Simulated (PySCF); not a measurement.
**quartet AlO: levels of theory compared**

We compute a comparison of 6 runs (UB3LYP/6-31G*, U-wB97X/def2-TZVPPD, UB2PLYP/def2-TZVPPD, UBHLYP/def2-TZVPPD, UCAM-B3LYP/def2-TZVPPD, USVWN5/def2-TZVPPD) of quartet AlO. 

Program for the calculation: PySCF 2.14.0.

1 further run of the same task is left out (set aside as unsound or not needed).

**Experimental background.**

Q: How long is the bond?
A: A compiled value for the doublet Σ ground state is 1.6176 Å [4].

Q: What is known of its rotation and vibration?
A: For ²⁷Al¹⁶O in its ²Σ⁺ ground state, the compiled equilibrium rotational constant B_e is 0.6413856 cm⁻¹ [5]. The harmonic wavenumber ω_e is given as 979.49 cm⁻¹ [5] and 979.2 cm⁻¹ [1]. Both are harmonic constants, to be set beside a harmonic calculation; anharmonicity puts the observed fundamental lower by roughly 14 cm⁻¹.

Q: How strong is the bond?
A: Compiled spectroscopic data give D₀ = 4.23 × 10⁴ cm⁻¹, counted from the ground vibrational state [1]; this is about 5.2 eV. Two older compiled values lie on either side, at 106 kcal/mol (about 4.6 eV) [2] and 5.98 eV [3]. The first is preferred, since later determinations fall near 5.3 eV and the older two miss them widely.

Q: What separates D₀ from a calculated well depth?
A: Zero-point energy makes the well depth larger than D₀ by about 0.06 eV. A calculation without spin-orbit coupling adds roughly 0.02 eV more, because it misses the lowering of the separated atoms.

Q: What is the enthalpy of formation?
A: Compiled values for the gas are 91.2 kJ/mol [6] and 83.68 kJ/mol [7]. Both are old, and later evaluations are lower, near 67 kJ/mol.

Sources

[1] a printed reference work, on spectroscopic constants of ground-state diatomic molecules
[2] a printed reference work, on flame atomization and dissociation of metal compounds
[3] a printed reference work, on flame emission and atomic absorption spectrometry
[4] a printed reference work, on bond properties of heteronuclear diatomic molecules
[5] a printed reference work, on spectroscopic constants of diatomic molecules
[6] a printed reference work, on standard thermodynamic properties of inorganic substances
[7] a printed reference work, on thermochemical data of aluminium and boron compounds

This is context; the session makes no direct comparison.

## (1) The system as given

AlO has 2 atoms, charge 0, and is taken as a quartet. SMILES of the parent species: `[O]=[Al]`. The coordinates come from a PBE0-D4/def2-TZVP relaxation. That shape belongs to the parent species and isn't relaxed for this state.

Bond lengths: O1–Al2 1.620 Å.

## (2) The energy at UB3LYP/6-31G(d) (spherical functions) (run 1)

calc.py

```python
from pyscf import gto, dft

system = gto.Mole()
system.atom = '''
O      0.000000     0.000000    -0.047092
Al     0.000000     0.000000     3.014056
'''
system.max_memory = 1860
system.spin = 3
system.basis = '6-31g*'
system.verbose = 3
system.unit = 'bohr'
system.build()

ks = dft.UKS(system)
ks.xc = 'b3lyp'
ks.grids.level = 5
ks.conv_tol = 1e-10
ks.kernel()
if not ks.converged:
    ks = ks.newton().run(ks.mo_coeff, ks.mo_occ)

e_final = ks.e_tot
print('Final energy', e_final)
```

Launch:

```sh
$ OMP_NUM_THREADS=1 python calc.py
```

Standard output:

```text
WARN: HOMO -0.0529225089487472 >= LUMO -0.440311735709127

WARN: HOMO -0.134778512708634 >= LUMO -0.179812766984573

WARN: HOMO -0.134190148013197 >= LUMO -0.230479131416376

WARN: HOMO -0.128687742866381 >= LUMO -0.207999656624015

WARN: HOMO -0.130769978925914 >= LUMO -0.208742026528308

WARN: HOMO -0.132077349724192 >= LUMO -0.207406553819644

WARN: HOMO -0.135956912973483 >= LUMO -0.204577675674176

WARN: HOMO -0.132691634459077 >= LUMO -0.20624003645346

WARN: HOMO -0.13351408195221 >= LUMO -0.205995114118611

WARN: HOMO -0.133021577544892 >= LUMO -0.206259595175211

WARN: HOMO -0.132900602638215 >= LUMO -0.20632998312944

WARN: HOMO -0.132886082704224 >= LUMO -0.206343038848426

WARN: HOMO -0.132905673398465 >= LUMO -0.206329976686851

WARN: HOMO -0.132901225723085 >= LUMO -0.206332542451013

WARN: HOMO -0.132902292779913 >= LUMO -0.206332423602398

converged SCF energy = -317.464358568267  <S^2> = 3.752887  2S+1 = 4.0014433
Final energy -317.4643585682665
```

Run time: 4.8 s. Hardware: 1 thread of Arm Neoverse V1, shared host; peak memory 0.21 GiB.

## (3) The energy at U-wB97X/def2-TZVPPD (run 2)

run.py

```python
from pyscf import gto, dft

system = gto.M(
    atom='O 0.000000 -0.000000 -0.024920; Al -0.000000 0.000000 1.594970',
    verbose=3,
    max_memory=1860,
    spin=3,
    basis='def2-tzvppd',
    charge=0,
)

ks = dft.UKS(system)
ks.xc = 'wb97x'
ks.conv_tol = 1e-10
ks.grids.level = 5
ks.kernel()
if not ks.converged:
    ks = ks.newton().run(ks.mo_coeff, ks.mo_occ)

etot = ks.e_tot
print('E(%s) = %.9f' % ('WB97X', etot))
```

Launch:

```sh
$ OMP_NUM_THREADS=1 python run.py
```

Standard output:

```text
WARN: HOMO -0.000664707682385373 >= LUMO -0.479010102070535

converged SCF energy = -317.474886951306  <S^2> = 3.7548192  2S+1 = 4.0024089
E(WB97X) = -317.474886951
```

Run time: 20 s. Hardware: 1 thread of Arm Neoverse V1, shared host; peak memory 0.41 GiB.

Runs 3 to 5 aren't shown in full; the table further down has their settings and results.

## (4) A single-point energy at USVWN5/def2-TZVPPD (run 6)

input.py

```python
from pyscf import gto, dft

mol = gto.Mole()
mol.atom = '''
O    0.000000   0.000000  -0.024920
Al   0.000000   0.000000   1.594970
'''
mol.max_memory = 1860
mol.charge = 0
mol.verbose = 3
mol.spin = 3
mol.basis = 'def2-tzvppd'
mol.build()

mf = dft.UKS(mol, xc='svwn')
mf.conv_tol = 1e-10
mf.grids.level = 5
mf.kernel()
if not mf.converged:
    mf = mf.newton().run(mf.mo_coeff, mf.mo_occ)

e_tot = mf.e_tot
print('Final energy', e_tot)
```

Launch:

```sh
$ OMP_NUM_THREADS=1 python input.py
```

Standard output:

```text
WARN: HOMO -0.0738361280665333 >= LUMO -0.418292242173311

WARN: HOMO -0.122907080119204 >= LUMO -0.185145941130997

WARN: HOMO -0.117054469250522 >= LUMO -0.322552417930532

WARN: HOMO -0.114655922871183 >= LUMO -0.294623097197508

WARN: HOMO -0.114982611409201 >= LUMO -0.300263759570917

WARN: HOMO -0.114582293191183 >= LUMO -0.301722605078784

WARN: HOMO -0.114402852578287 >= LUMO -0.301922452680156

WARN: HOMO -0.114458683285604 >= LUMO -0.301827074504304

WARN: HOMO -0.114442057067278 >= LUMO -0.301787764107005

WARN: HOMO -0.114445582202655 >= LUMO -0.301794280158019

WARN: HOMO -0.114444963545377 >= LUMO -0.301793848891639

WARN: HOMO -0.114444887852256 >= LUMO -0.301794047281168

converged SCF energy = -315.916747374134  <S^2> = 3.7520863  2S+1 = 4.001043
Final energy -315.9167473741336
```

Wall time 6.9 s (1 thread of Arm Neoverse V1, shared host); peak memory 0.27 GiB.

## (5) The series

| run | level | frozen core orbitals | energy (Eh) | dipole moment (D) | HOMO energy (eV) | ⟨S²⟩ | wall time |
| --- | --- | --- | --- | --- | --- | --- | --- |
| 1 | UB3LYP/6-31G* (spherical functions) | – | -317.464359 | 1.51 | -3.62 | 3.753 | 4.8 s |
| 2 | U-wB97X/def2-TZVPPD | – | -317.474887 | 1.08 | -5.97 | 3.755 | 20 s |
| 3 | UB2PLYP/def2-TZVPPD | 6 | -317.349507 | 1.26 | -4.80 | 3.755 | 15 s |
| 4 | UBHLYP/def2-TZVPPD | – | -317.487694 | 1.27 | -4.71 | 3.755 | 14 s |
| 5 | UCAM-B3LYP/def2-TZVPPD | – | -317.492982 | 1.18 | -5.08 | 3.754 | 17 s |
| 6 | USVWN5/def2-TZVPPD | – | -315.916747 | 0.96 | -3.11 | 3.752 | 6.9 s |

## (6) Summary of results

| quantity | value |
| --- | --- |
| run 6: total energy | -315.91675 Eh |
| run 6: dipole moment | 0.96 D |
| run 6: HOMO energy (highest over α and β) | -3.11 eV |
| run 6: ⟨S²⟩ | 3.752 |

In words: The dipole moment (its size) runs from 0.96 D (USVWN5/def2-TZVPPD) to 1.51 D (UB3LYP/6-31G*). The two ends differ in method and basis. Totals of different functionals can't be ranked against each other. All runs together took 77 s, the longest 20 s.
